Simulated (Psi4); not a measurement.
**SiH4 (silane): B3LYP/6-31G(d) (Cartesian functions)**

Aim: the vertical singlet–triplet gap of SiH4 (silane) at B3LYP/6-31G* (Cartesian functions), from 2 runs. 

Program for the calculation: Psi4 1.11.

3 further runs of the same task are left out: 3 that didn't finish.

**Experimental background.**

All values here are for the gas-phase molecule and come from reference works, so they suit general comparison rather than fine tests. The Si–H bond length is given as 1.480 ± 0.005 Å [3], with 1.479 Å [1] and 1.481 Å [2] beside it.

The vibrational fundamentals include the symmetric stretch ν₁ (a₁) at 2187.0 cm⁻¹, the antisymmetric stretch ν₃ (t₂) at 2190.6 cm⁻¹ and the bend ν₄ (t₂) at 914.2 cm⁻¹ [7]. Anharmonicity puts the observed stretches roughly 80 cm⁻¹ below harmonic frequencies, far more than the gap between the two.

The standard enthalpy of formation of the gas is 34.3 kJ/mol [4]; another compilation gives 8.2 kcal/mol at 298.15 K [6], which is the same value within rounding. Relative to a static reaction energy from solid silicon and H₂, zero-point motion raises the enthalpy by about 20 kJ/mol, and thermal terms at room temperature lower it by about 10 kJ/mol.

The first ionisation energy is 11.00 ± 0.02 eV [10]. This corresponds to the adiabatic threshold; vertical ionisation lies more than 1 eV higher, because the cation distorts strongly from the tetrahedral shape.

For the Si 2p core level, Rydberg series limits in soft X-ray absorption lie at 107.2 eV (2p₃/₂) and 107.8 eV (2p₁/₂) [9]. The difference of 0.6 eV is the spin-orbit splitting. Photoelectron spectroscopy gives a Si 2p binding energy of 107.1 eV [12], slightly below both limits.

Gas-kinetic measurements give Arrhenius activation energies for hydrogen abstraction. For attack by CF₃ they are 4.9 kcal/mol with SiH₄ and 6.0 kcal/mol with SiD₄; for CH₃ they are 6.9 and 8.2 kcal/mol [8]. Deuteration thus raises the activation energy by 1.1 and 1.3 kcal/mol, in the direction expected from the lower zero-point energy of the Si–D bond. These are fitted rate parameters, not classical barrier heights.

The remaining values are less secure. The bend ν₂ (e) is listed at 974.6 cm⁻¹ [7], a little above the usual value of about 970 cm⁻¹. Stretching frequencies of 2180 cm⁻¹ (symmetric) and 2183 cm⁻¹ (antisymmetric) [1] are old and several cm⁻¹ too low. A formation enthalpy of 30.54 kJ/mol [5] is likewise an older figure, below the now usual 34 kJ/mol. The average dipole polarizability of 5.44 × 10⁻²⁴ cm³ [11] is unusually high, the usual value being about 4.8 × 10⁻²⁴ cm³.

Sources

[1] a printed reference work, on XH stretching frequencies of simple hydrides
[2] a printed reference work, on equilibrium geometries of small hydride molecules
[3] a printed reference work, on bond lengths and angles of inorganic molecules
[4] a printed reference work, on standard thermodynamic data of inorganic substances
[5] a printed reference work, on standard thermochemical data of inorganic and organic substances
[6] a printed reference work, on standard thermochemical properties of inorganic compounds
[7] a printed reference work, on vibrational frequencies of small polyatomic molecules
[8] a printed reference work, on gas-phase hydrogen abstraction by radicals from silanes
[9] a printed reference work, on synchrotron absorption and photoionization spectroscopy of molecules
[10] a printed reference work, on ionisation energies of gas-phase atoms and small molecules
[11] a printed reference work, on average electric dipole polarizabilities of molecules
[12] a printed reference work, on core-level binding energies from photoelectron spectroscopy

This is context; the session makes no direct comparison.

### Step 1. The molecule

The species is SiH4 (5 atoms), meant as a singlet with charge 0. As SMILES, `[SiH4]`. The coordinates come from a PBE0-D4/def2-TZVP relaxation.

Bond lengths: Si1–H2 1.485 Å, Si1–H3 1.485 Å, Si1–H4 1.485 Å, Si1–H5 1.485 Å. Angles: H2–Si1–H3 109.5°, H2–Si1–H4 109.5°, H2–Si1–H5 109.5°, H3–Si1–H4 109.5°, H3–Si1–H5 109.5°, H4–Si1–H5 109.5°.

### Step 2. A single-point energy at B3LYP/6-31G(d) (Cartesian functions)

input.inp reads:

```
memory 1600 mb

molecule {
  0 1
  Si     0.000000     0.000000    -0.000100
  H      0.967600    -0.688400     0.890900
  H     -1.331000     0.044900     0.656000
  H     -0.105100    -0.740300    -1.282600
  H      0.468500     1.383800    -0.264200
  units angstrom
  symmetry c1
}

set {
  basis                6-31G*
  puream               false
  e_convergence        1e-09
  d_convergence        1e-08
  scf_type             pk
  dft_radial_points    99
  dft_spherical_points 590
}

e, wfn = energy('b3lyp', return_wfn=True)
oeprop(wfn, 'QUADRUPOLE', 'WIBERG_LOWDIN_INDICES', 'DIPOLE')
print_variables()
```

Command:

```sh
$ psi4 input.inp input.out -n 1
```

input.out:

```text
[...]
  Running in c1 symmetry.
[...]
  Nuclear repulsion =   21.270588269772578
[...]
  Multiplicity = 1
[...]
  Nalpha       = 9
  Nbeta        = 9
[...]
    Number of basis functions: 27
[...]
   @RKS iter   1:  -291.85602322566172   -3.65767e-01   6.45536e-03 ADIIS/DIIS
[...]
   @RKS iter   7:  -291.88368779243865   -5.11591e-13   4.40874e-09 DIIS
[...]
    Orbital Energies [Eh]
    ---------------------
    Doubly Occupied:
       1A    -66.125436     2A     -5.280806     3A     -3.638803
       4A     -3.638802     5A     -3.638802     6A     -0.548068
       7A     -0.353136     8A     -0.353117     9A     -0.353101
[...]
  @RKS Final Energy:  -291.88368779243865
   => Energetics <=
    Nuclear Repulsion Energy =             21.2705882697725777
    One-Electron Energy =                -445.5822638682700472
    Two-Electron Energy =                 150.4730516626200370
    DFT Exchange-Correlation Energy =     -18.0450638565612422
    Empirical Dispersion Energy =           0.0000000000000000
    VV10 Nonlocal Energy =                  0.0000000000000000
    Total Energy =                       -291.8836877924386499
[...]
 Multipole Moments:
 ------------------------------------------------------------------------------------
     Multipole            Electronic (a.u.)      Nuclear  (a.u.)        Total (a.u.)
 ------------------------------------------------------------------------------------
 L = 1.  Multiply by 2.5417464519 to convert [e a0] to [Debye]
 Dipole X            :         -0.0000020            0.0000000           -0.0000020
 Dipole Y            :         -0.0000118            0.0000000           -0.0000118
 Dipole Z            :         -0.0006234            0.0004094           -0.0002140
 Magnitude           :                                                    0.0002143
 L = 2.  Multiply by 1.3450342976 to convert [e a0^2] to [Debye ang]
 Quadrupole XX       :        -22.6737144           10.4930348          -12.1806795
 Quadrupole XY       :         -0.0008948            0.0009217            0.0000269
[...]
```

It took 5.4 s on 1 thread of Intel Xeon Platinum 8223CL at 3.00GHz (Skylake/Cascade Lake), shared host; peak memory 0.44 GiB.

### Step 3. The triplet: energy and gradient at UB3LYP/6-31G(d) (Cartesian functions)

h4si.dat reads:

```
memory 1600 mb

molecule mol {
  0 3
  Si     0.000000     0.000000    -0.000100
  H      0.967600    -0.688400     0.890900
  H     -1.331000     0.044900     0.656000
  H     -0.105100    -0.740300    -1.282600
  H      0.468500     1.383800    -0.264200
  symmetry c1
  no_reorient
  no_com
}

set basis 6-31G*
set reference uks
set puream false
set e_convergence 1e-09
set d_convergence 1e-08
set scf_type pk
set dft_radial_points 99
set dft_spherical_points 590
set maxiter 100

E, wfn = gradient('b3lyp', return_wfn=True)
oeprop(wfn, 'DIPOLE', 'MULLIKEN_CHARGES', 'LOWDIN_CHARGES', title='B3LYP')
```

Command:

```sh
$ psi4 h4si.dat h4si.out -n 1
```

h4si.out:

```text
[...]
  Running in c1 symmetry.
[...]
  Nuclear repulsion =   21.270588269772578
[...]
  Multiplicity = 3
[...]
  Nalpha       = 10
  Nbeta        = 8
[...]
    Number of basis functions: 27
[...]
   @UKS iter   1:  -291.51085727981445   -2.06011e-02   7.13814e-03 DIIS/ADIIS
[...]
   @UKS iter  56:  -291.54889605654955   -4.60432e-12   8.65070e-09 DIIS
[...]
   @S^2 Observed:                2.008808914E+00
[...]
  @UKS Final Energy:  -291.54889605654955
   => Energetics <=
    Nuclear Repulsion Energy =             21.2705882697725777
    One-Electron Energy =                -444.6271358181925279
    Two-Electron Energy =                 149.7839721595963738
    DFT Exchange-Correlation Energy =     -17.9763206677259966
    Empirical Dispersion Energy =           0.0000000000000000
    VV10 Nonlocal Energy =                  0.0000000000000000
    Total Energy =                       -291.5488960565495518
[...]
  -Total Gradient:
     Atom            X                  Y                   Z
    ------   -----------------  -----------------  -----------------
       1       -0.023374468583    -0.036879780473     0.087122788917
       2       -0.005569000087    -0.000546502307    -0.067898276826
       3        0.033000021941     0.045765185872    -0.040435580766
       4        0.027729097163    -0.010724198100     0.014883503760
       5       -0.031785448373     0.002386477612     0.006327234118
[...]
 Multipole Moments:
 ------------------------------------------------------------------------------------
     Multipole            Electronic (a.u.)      Nuclear  (a.u.)        Total (a.u.)
 ------------------------------------------------------------------------------------
 L = 1.  Multiply by 2.5417464519 to convert [e a0] to [Debye]
 Dipole X            :         -0.1611715            0.0000000           -0.1611715
 Dipole Y            :         -0.2608045            0.0000000           -0.2608045
 Dipole Z            :          0.6131130           -0.0024566            0.6106563
 Magnitude           :                                                    0.6832982
[...]
  Mulliken Charges: (a.u.)
   Center  Symbol    Alpha    Beta     Spin     Total
       1    SI     7.67948  6.54480  1.13468 -0.22428
       2     H     0.63542  0.30617  0.32926  0.05841
       3     H     0.64005  0.30130  0.33876  0.05865
       4     H     0.52368  0.42215  0.10153  0.05416
       5     H     0.52136  0.42558  0.09578  0.05305
   Total alpha = 10.00000, Total beta =  8.00000, Total charge =  0.00000
  Lowdin Charges: (a.u.)
   Center  Symbol    Alpha    Beta     Spin     Total
       1    SI     7.62179  6.56073  1.06106 -0.18252
[...]
```

It took 42 s on 1 thread of Intel Xeon Platinum 8223CL at 3.00GHz (Skylake/Cascade Lake), shared host; peak memory 0.45 GiB.

### Step 4. Summary of results

At B3LYP/6-31G* (Cartesian functions):

```
                                        quantity          value
                           singlet: total energy  -291.88369 Eh
                          singlet: dipole moment         0.00 D
                            singlet: HOMO energy       -9.61 eV
                            singlet: LUMO energy        1.40 eV
                          singlet: HOMO–LUMO gap       11.00 eV
                           triplet: total energy  -291.54890 Eh
                          triplet: dipole moment         1.74 D
     triplet: HOMO energy (highest over α and β)       -1.06 eV
                                   triplet: ⟨S²⟩          2.009
               triplet: largest force on an atom     5.011 eV/Å
vertical energy of the triplet above the singlet       9.110 eV
```

What this shows: At this shape the triplet lies 9.11 eV (210 kcal/mol) above the singlet. Mulliken charges (triplet) run from -0.22 on Si1 to +0.06 on H3; they depend strongly on the basis.
